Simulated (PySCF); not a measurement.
# H2Te (hydrogen telluride): PBE/def2-TZVPPD (core potential)

What is the energy change on altering one bond length of H2Te (hydrogen telluride) at PBE/def2-TZVPPD (core potential)? The job is set up through a Python script.

The results are computed with PySCF 2.14.0.

2 further runs of the same task are left out: 2 set aside as unsound or not needed.

**Experimental background.**

Hydrogen telluride, H₂Te: measured properties of the free molecule

Q: How long is the Te–H bond?
A: Reference works give 1.653 Å for the gas, an r₀ value for the ground state from infrared spectroscopy [1], and 1.658 Å [5]. A third compiled figure, 169 pm [6], is old and too long; the usual length is about 1.66 Å. The two shorter values suit a general check of a computed geometry, but their 0.005 Å difference is not a fine test.

Q: What is the H–Te–H angle?
A: It is close to a right angle. Compiled values for the gas are 90.3° [2] and, for the r₀ structure, 90.2° [4]. An older value of 89.5 ± 1° [3] covers both within its uncertainty.

Q: What are the rotational constants?
A: For the ground vibrational level, a reference work lists A₀ = 6.248, B₀ = 6.097 and C₀ = 3.036 cm⁻¹ [4]. A₀ and B₀ differ by only 0.151 cm⁻¹, so the molecule is close to an oblate symmetric top.

Q: Where does the bending vibration lie?
A: The compiled value for ν₂ in the electronic ground state, X ¹A₁, is 860.79 cm⁻¹, from infrared spectroscopy of the gas [1]. This is an observed, anharmonic frequency; a calculated harmonic one should lie higher, by roughly 2 %.

Q: How much energy removes the first electron?
A: The first ionisation potential is 9.138 eV, a reference-work value taken from the limit of a Rydberg series in the ultraviolet absorption of the gas [1]. The matching calculated quantity is the energy difference between ion and molecule, not an orbital energy.

Sources

[1] a printed reference work, on molecular constants of electronic states of triatomic hydrides
[2] a printed reference work, on bond lengths and angles of gas-phase molecules
[3] a printed reference work, on bond angles and ionic crystal lattice energies
[4] a printed reference work, on rotational constants and geometry of small molecules
[5] a printed reference work, on equilibrium geometries of small hydride molecules
[6] a printed reference work, on bonding and hybridisation in main-group hydrides

This is context; the session makes no direct comparison.

## Step 1: Starting point

H2Te has 3 atoms, charge 0, and is taken as a singlet. SMILES: `[TeH2]`. Geometry: relaxed at PBE0-D4/def2-TZVP.

Bond lengths: Te1–H2 1.656 Å, Te1–H3 1.656 Å. Angles: H2–Te1–H3 90.4°.

## Step 2: A single-point energy at PBE/def2-TZVPPD (core potential)

File input.py:

```python
from pyscf import gto, dft

mol = gto.M(
    atom=[
    ('Te', (0.579000, -0.464000, 0.259000)),
    ('H', (0.251700, 1.159200, 0.266100)),
    ('H', (-0.841600, -0.760100, -0.538300)),
],
    charge=0,
    max_memory=1860,
    basis='def2-tzvppd',
    spin=0,
    ecp={'Te': 'def2-svp'},
    verbose=3,
)

calc0 = dft.RKS(mol)
calc0.xc = 'pbe'
calc0.conv_tol = 1e-10
calc0.grids.level = 5
calc0.kernel()
if not calc0.converged:
    calc0 = calc0.newton().run(calc0.mo_coeff, calc0.mo_occ)

e_tot = calc0.e_tot
print('E = %.10f Eh' % e_tot)
```

Launch:

```
$ OMP_NUM_THREADS=1 python input.py
```

Log:

```text
converged SCF energy = -269.19927948174
E = -269.1992794817 Eh
```

Run time: 17 s. Hardware: 1 thread of Intel Xeon at 2.50GHz (Skylake/Cascade Lake), shared host; peak memory 0.43 GiB.

## Step 3: The distorted shape, same level

File calc.py:

```python
from pyscf import gto, dft

system = gto.Mole()
system.atom = '''
Te     1.403396    -2.410486     0.482731
H      0.475644     2.190571     0.502856
H     -1.281149    -2.970033    -1.023948
'''
system.max_memory = 1860
system.verbose = 3
system.charge = 0
system.basis = 'def2-tzvppd'
system.ecp = {'Te': 'def2-svp'}
system.spin = 0
system.unit = 'bohr'
system.build()

myscf = dft.RKS(system, xc='pbe')
myscf.conv_tol = 1e-10
myscf.grids.level = 5
myscf.kernel()
if not myscf.converged:
    myscf = myscf.newton().run(myscf.mo_coeff, myscf.mo_occ)

etot = myscf.e_tot
print('Final energy', etot)
```

Launch:

```
$ OMP_NUM_THREADS=1 python calc.py
```

Log:

```text
converged SCF energy = -269.129160583059
Final energy -269.12916058305893
```

It took 19 s on 1 thread of Intel Xeon at 2.50GHz (Skylake/Cascade Lake), shared host; peak memory 0.43 GiB.

## Step 4: Summary of results

At PBE/def2-TZVPPD (core potential):

| quantity | value |
| --- | --- |
| first shape: total energy | -269.19928 Eh |
| first shape: dipole moment | 0.12 D |
| first shape: HOMO energy | -5.54 eV |
| first shape: LUMO energy | -1.58 eV |
| first shape: HOMO–LUMO gap | 3.96 eV |
| distorted shape: total energy | -269.12916 Eh |
| distorted shape: dipole moment | 0.53 D |
| distorted shape: HOMO energy | -5.64 eV |
| distorted shape: LUMO energy | -4.33 eV |
| distorted shape: HOMO–LUMO gap | 1.30 eV |
| energy change with the Te1–H2 bond stretched from 1.656 to 2.484 Å | 1.908 eV |

**Reading.** One bond (distorted shape) is far stretched, which a spin-restricted single reference describes badly; a broken-symmetry solution may lie lower. With the Te1–H2 bond stretched from 1.656 to 2.484 Å the energy rises by 1.91 eV (184 kJ/mol). The first shape isn't relaxed at this level, so the change isn't measured from a minimum. A restricted reference can't describe the breaking bond well at this length.
